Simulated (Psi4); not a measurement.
**SiH (SMILES [SiH]): UDSD-PBEP86/def2-TZVPPD (density fitting for correlation)**

Aim: the vertical electron affinity of SiH at UDSD-PBEP86/def2-TZVPPD (density fitting for correlation), from 2 runs. 

Program for the calculation: Psi4 1.11.

**Experimental background.**

Silylidyne, SiH: measured properties of the free radical

All values refer to the gas-phase diatomic molecule and, apart from the plasma measurement, describe its ground state. All are taken from reference works.

Electronic spectroscopy gives the rotational constant of the X ²Π state, B_e = 7.500 cm⁻¹ [5]. For ²⁸SiH this constant corresponds to the compiled bond lengths, which are 1.520 Å [2] and 1.521 Å [3].

For the vibration, molecular spectroscopy gives a harmonic wavenumber ω_e of 2045 cm⁻¹ for ²⁸SiH [4], while another compilation has 2041.8 cm⁻¹ [2]. Both are harmonic constants, so they compare directly with a calculated harmonic frequency and not with an anharmonic fundamental.

Laser-induced fluorescence detects the radical in silane or disilane plasmas, where it is excited from X ²Π to A ²Δ at 413 nm [6]. This corresponds to a photon energy of about 3.0 eV.

The compiled dissociation energy D₀ is 3.06 eV [4]. It is counted from the lowest vibrational level, so a well depth calculated without zero-point energy should be larger by roughly 0.13 eV, which far exceeds the last digit quoted.

Compiled thermochemical data give an enthalpy of formation from the elements of 376.6 ± 8.4 kJ/mol at 298 K [1]. That uncertainty, nearly 0.1 eV, limits how closely the value can test a calculated energy.

Sources

[1] a printed reference work, on enthalpies of formation of free radicals
[2] a printed reference work, on ab initio calculations of small molecule properties
[3] a printed reference work, on bond force constants and lengths of diatomic molecules
[4] a printed reference work, on spectroscopic constants of diatomic molecules
[5] a printed reference work, on spectroscopic constants of diatomic molecules
[6] a printed reference work, on laser-induced fluorescence detection of plasma species

The runs below aren't set against these values.

## (1) The molecule

SiH has 2 atoms, charge 0, and is taken as a doublet. As SMILES, `[SiH]`. The coordinates come from a PBE0-D4/def2-TZVP relaxation.

Bond lengths: Si1–H2 1.532 Å.

## (2) A single-point energy at UDSD-PBEP86/def2-TZVPPD (density fitting for correlation)

The input, hsi.xyz:

```xyz
2
HSi
Si     0.000000     0.000000    -0.007580
H      0.000000     0.000000     1.524140
```

The input, hsi_ase.py:

```python
import numpy as np
from ase.calculators.psi4 import Psi4
from ase.io import read

mol = read('hsi.xyz')
calc = Psi4(atoms=mol, method='dsd-pbep86', basis='def2-TZVPPD', memory='2200MB', num_threads=1, charge=0, multiplicity=2, label='calc', reference='uks')
calc.psi4.set_options({'puream': True, 'e_convergence': 1e-09, 'd_convergence': 1e-08, 'scf_type': 'pk', 'dft_radial_points': 99, 'dft_spherical_points': 590, 'num_frozen_docc': 5, 'maxiter': 100})
mol.calc = calc

print(f'energy: {mol.get_potential_energy():.6f} eV')
```

Run with:

```sh
$ python hsi_ase.py
```

calc.dat:

```text
=> Loading Basis Set <=

    Name: DEF2-TZVPPD
    Role: ORBITAL
    Keyword: BASIS

         ---------------------------------------------------------
                                   SCF
                              UKS Reference
                        1 Threads,   2098 MiB Core
         ---------------------------------------------------------

  ==> Geometry <==

    Molecular point group: c1
    Full point group: C_inf_v

    Geometry (in Angstrom), charge = 0, multiplicity = 2:

       Center              X                  Y                   Z               Mass
    ------------   -----------------  -----------------  -----------------  -----------------
         SI           0.000000000000     0.000000000000    -0.053259237182    27.976926534650
         H            0.000000000000     0.000000000000     1.478460762818     1.007825032230

  Running in c1 symmetry.

  Rotational constants: A = ************  B =      7.38622  C =      7.38622 [cm^-1]
  Rotational constants: A = ************  B = 221433.26922  C = 221433.26922 [MHz]
  Nuclear repulsion =    4.836707067466639

  Charge       = 0
  Multiplicity = 2
  Electrons    = 15
  Nalpha       = 8
  Nbeta        = 7

  ==> Algorithm <==

  SCF Algorithm Type is PK.
  DIIS enabled.
  MOM disabled.
  Fractional occupation disabled.
  Guess Type is SAD.
  Energy threshold   = 1.00e-09
  Density threshold  = 1.00e-08
  Integral threshold = 1.00e-12

  ==> Primary Basis <==

  Basis Set: DEF2-TZVPPD
    Blend: DEF2-TZVPPD
    Number of shells: 23
    Number of basis functions: 65
    Number of Cartesian functions: 73
    Spherical Harmonics?: true
    Max angular momentum: 3

  ==> DFT Potential <==

   => LibXC <=

    Version 7.1.2

   => Composite Functional: DSD-PBEP86 <=

    DSD-PBEP86 SCS Double Hybrid XC Functional (not dispersion corrected)

    Deriv               =              1
    GGA                 =           TRUE
    Meta                =          FALSE

    Exchange Hybrid     =           TRUE
    MP2 Hybrid          =           TRUE

   => Exchange Functionals <=

    0.2800     XC_GGA_X_PBE

   => Exact (HF) Exchange <=

    0.7200               HF

   => Correlation Functionals <=

    0.4400     XC_GGA_C_P86

   => MP2 Correlation <=

    MP2 SCS Hybrid      =           TRUE
    MP2 OS Alpha        =       0.510000
    MP2 SS Alpha        =       0.360000

   => LibXC Density Thresholds  <==

    XC_GGA_C_P86:  1.00E-15
    XC_GGA_X_PBE:  1.00E-15

   => Molecular Quadrature <=

    Radial Scheme          =       TREUTLER
    Pruning Scheme         =           NONE
    Nuclear Scheme         =       TREUTLER

    Blocking Scheme        =         OCTREE
    BS radius alpha        =              1
    Pruning alpha          =              1
    Radial Points          =             99
    Spherical Points       =            590
    Total Points           =         113073
    Total Blocks           =            927
    Max Points             =            256
    Max Functions          =             65
    Weights Tolerance      =       1.00E-15

  ==> Integral Setup <==

  Using in-core PK algorithm.
   Calculation information:
      Number of atoms:                   2
      Number of AO shells:              23
      Number of primitives:             38
      Number of atomic orbitals:        73
      Number of basis functions:        65

      Integral cutoff                 1.00e-12
      Number of threads:                 1

  Performing in-core PK
  Using 4603170 doubles for integral storage.
  We computed 38226 shell quartets total.
  Whereas there are 38226 unique shell quartets.

  ==> DiskJK: Disk-Based J/K Matrices <==

    J tasked:                  Yes
    K tasked:                  Yes
    wK tasked:                  No
    Memory [MiB]:             1375
    Schwarz Cutoff:          1E-12

  Cached 100.0% of DFT collocation blocks in 0.194 [GiB].

  Minimum eigenvalue in the overlap matrix is 1.7489018335E-03.
  Reciprocal condition number of the overlap matrix is 3.9313464020E-04.
    Using symmetric orthogonalization.

  ==> Pre-Iterations <==

  SCF Guess: Superposition of Atomic Densities via on-the-fly atomic UHF (no occupation information).

   -------------------------
    Irrep   Nso     Nmo
   -------------------------
     A         65      65
   -------------------------
    Total      65      65
   -------------------------

  ==> Iterations <==

                        Total Energy        Delta E     RMS |[F,P]|

   @UKS iter SAD:  -289.12888420280893   -2.89129e+02   0.00000e+00
   @UKS iter   1:  -289.64994433229538   -5.21060e-01   2.68876e-03 ADIIS/DIIS
   @UKS iter   2:  -289.65748993825707   -7.54561e-03   8.64661e-04 ADIIS/DIIS
   @UKS iter   3:  -289.65832843233824   -8.38494e-04   1.67707e-04 ADIIS/DIIS
   @UKS iter   4:  -289.65857548989430   -2.47058e-04   4.47401e-05 DIIS
   @UKS iter   5:  -289.65859898107567   -2.34912e-05   1.27825e-05 DIIS
   @UKS iter   6:  -289.65860139198304   -2.41091e-06   5.95432e-06 DIIS
   @UKS iter   7:  -289.65860199701928   -6.05036e-07   2.14470e-06 DIIS
   @UKS iter   8:  -289.65860206510354   -6.80843e-08   6.09030e-07 DIIS
   @UKS iter   9:  -289.65860206952362   -4.42009e-09   1.28224e-07 DIIS
   @UKS iter  10:  -289.65860206968841   -1.64789e-10   2.79343e-08 DIIS
   @UKS iter  11:  -289.65860206969575   -7.33280e-12   5.32951e-09 DIIS
  Energy and wave function converged.

  ==> Post-Iterations <==

   Electrons on quadrature grid:
      Nalpha   =    7.9999999985 ; deviation = -1.494e-09
      Nbeta    =    6.9999999981 ; deviation = -1.918e-09
      Ntotal   =   14.9999999966 ; deviation = -3.412e-09

   @Spin Contamination Metric:   1.492340300E-02
   @S^2 Expected:                7.500000000E-01
   @S^2 Observed:                7.649234030E-01
   @S   Expected:                5.000000000E-01
   @S   Observed:                5.000000000E-01

    Orbital Energies [Eh]
    ---------------------

    Alpha Occupied:

       1A    -67.875922     2A     -5.862254     3A     -4.055893
       4A     -4.050263     5A     -4.045714     6A     -0.602365
       7A     -0.355030     8A     -0.263926

    Alpha Virtual:

       9A     -0.046852    10A      0.054145    11A      0.095747
      12A      0.124090    13A      0.124770    14A      0.126510
      15A      0.127504    16A      0.146524    17A      0.226788
      18A      0.247248    19A      0.266288    20A      0.295617
      21A      0.296077    22A      0.382038    23A      0.386927
      24A      0.391474    25A      0.415140    26A      0.422480
      27A      0.442837    28A      0.537543    29A      0.690281
      30A      1.001303    31A      1.004273    32A      1.096294
      33A      1.109537    34A      1.110259    35A      1.118811
      36A      1.120253    37A      1.147830    38A      1.149277
      39A      1.176657    40A      1.180812    41A      1.317552
      42A      1.341474    43A      1.342059    44A      1.442220
      45A      1.446184    46A      1.584761    47A      1.767433
      48A      2.922957    49A      3.456127    50A      3.456225
      51A      3.694857    52A      3.699470    53A      3.906510
      54A      4.179556    55A      4.183347    56A      4.599527
      57A      4.614683    58A      4.615220    59A      4.734030
      60A      4.744404    61A      4.994735    62A      6.366046
      63A      6.369746    64A      6.814662    65A     10.734526

    Beta Occupied:

       1A    -67.871229     2A     -5.857100     3A     -4.047865
       4A     -4.043526     5A     -4.034389     6A     -0.558014
       7A     -0.336559

    Beta Virtual:

       8A     -0.035652     9A      0.003399    10A      0.059634
      11A      0.103853    12A      0.128263    13A      0.137580
      14A      0.138837    15A      0.140683    16A      0.148365
      17A      0.233909    18A      0.271634    19A      0.297387
      20A      0.298888    21A      0.307860    22A      0.387931
      23A      0.423607    24A      0.428083    25A      0.430946
      26A      0.447802    27A      0.455555    28A      0.543504
      29A      0.698232    30A      1.002294    31A      1.021001
      32A      1.099588    33A      1.142505    34A      1.143368
      35A      1.147123    36A      1.147385    37A      1.171872
      38A      1.175363    39A      1.176948    40A      1.203029
      41A      1.328602    42A      1.346497    43A      1.380347
      44A      1.443866    45A      1.470898    46A      1.589078
      47A      1.768966    48A      2.922708    49A      3.457498
      50A      3.457537    51A      3.693627    52A      3.702330
      53A      3.905606    54A      4.178144    55A      4.183955
      56A      4.599450    57A      4.621910    58A      4.622276
      59A      4.734666    60A      4.752617    61A      5.000134
      62A      6.368936    63A      6.393340    64A      6.817982
      65A     10.741564

    Final Occupation by Irrep:
              A
    DOCC [     7 ]
    SOCC [     1 ]
    NA   [     8 ]
    NB   [     7 ]

  @UKS Final Energy:  -289.65860206969575

   => Energetics <=

    Nuclear Repulsion Energy =              4.8367070674666390
    One-Electron Energy =                -410.8664709988418053
    Two-Electron Energy =                 122.3759349332348023
    DFT Exchange-Correlation Energy =      -6.0047730715554222
    Empirical Dispersion Energy =           0.0000000000000000
    VV10 Nonlocal Energy =                  0.0000000000000000
    Total Energy =                       -289.6586020696957462

  UHF NO Occupations:
  HONO-2 :    6  A 1.9997922
  HONO-1 :    7  A 1.9927228
  HONO-0 :    8  A 1.0000000
  LUNO+0 :    9  A 0.0072772
  LUNO+1 :   10  A 0.0002078
  LUNO+2 :   11  A 0.0000027
  LUNO+3 :   12  A 0.0000002

Computation Completed

Properties will be evaluated at   0.000000,   0.000000,   0.000000 [a0]

Properties computed using the SCF density matrix

 Multipole Moments:

 ------------------------------------------------------------------------------------
     Multipole            Electronic (a.u.)      Nuclear  (a.u.)        Total (a.u.)
 ------------------------------------------------------------------------------------

 L = 1.  Multiply by 2.5417464519 to convert [e a0] to [Debye]
 Dipole X            :          0.0000000            0.0000000            0.0000000
 Dipole Y            :         -0.0000000            0.0000000           -0.0000000
 Dipole Z            :         -1.3174327            1.3848507            0.0674180
 Magnitude           :                                                    0.0674180

 ------------------------------------------------------------------------------------

	total time  =          7 seconds =       0.12 minutes

   => Loading Basis Set <=

    Name: (DEF2-TZVPPD AUX)
    Role: RIFIT
    Keyword: DF_BASIS_MP2

	 --------------------------------------------------------
	                          DF-MP2
	      2nd-Order Density-Fitted Moller-Plesset Theory
	              UMP2 Wavefunction,   1 Threads

	 --------------------------------------------------------

	 --------------------------------------------------------
	                 NBF =    65, NAUX =   178
	 --------------------------------------------------------
	   CLASS    FOCC     OCC    AOCC    AVIR     VIR    FVIR
	   ALPHA       5       8       3      57      57       0
	    BETA       5       7       2      58      58       0
	 --------------------------------------------------------

	-----------------------------------------------------------
	 ==================> DF-MP2 Energies <====================
	-----------------------------------------------------------
	 Reference Energy          =    -289.6586020696957462 [Eh]
	 Singles Energy            =      -0.0000000000000000 [Eh]
	 Same-Spin Energy          =      -0.0113492029977451 [Eh]
	 Opposite-Spin Energy      =      -0.0818695157812027 [Eh]
	 Correlation Energy        =      -0.0932187187789478 [Eh]
	 Total Energy              =    -289.7518207884746744 [Eh]
	-----------------------------------------------------------
	 ================> DF-SCS-MP2 Energies <==================
	-----------------------------------------------------------
	 SCS Same-Spin Scale       =       0.3600000000000000 [-]
	 SCS Opposite-Spin Scale   =       0.5100000000000000 [-]
	 SCS Same-Spin Energy      =      -0.0040857130791882 [Eh]
	 SCS Opposite-Spin Energy  =      -0.0417534530484134 [Eh]
	 SCS Correlation Energy    =      -0.1020264866033582 [Eh]
	 SCS Total Energy          =    -289.7606285562990820 [Eh]
	-----------------------------------------------------------

    DSD-PBEP86 Energy Summary
    -------------------------
    DFT Reference Energy                  =  -289.6586020696957462
    Scaled MP2 Correlation                =    -0.0458391661276016
    @Final double-hybrid DFT total energy =  -289.7044412358233672

	total time  =          0 seconds =       0.00 minutes
```

The script printed:

```text
energy: -7883.259383 eV
```

Wall time 11 s (1 thread of Intel Xeon at 2.50GHz (Skylake/Cascade Lake), shared host); peak memory 0.46 GiB.

[end of part 1 of 2]
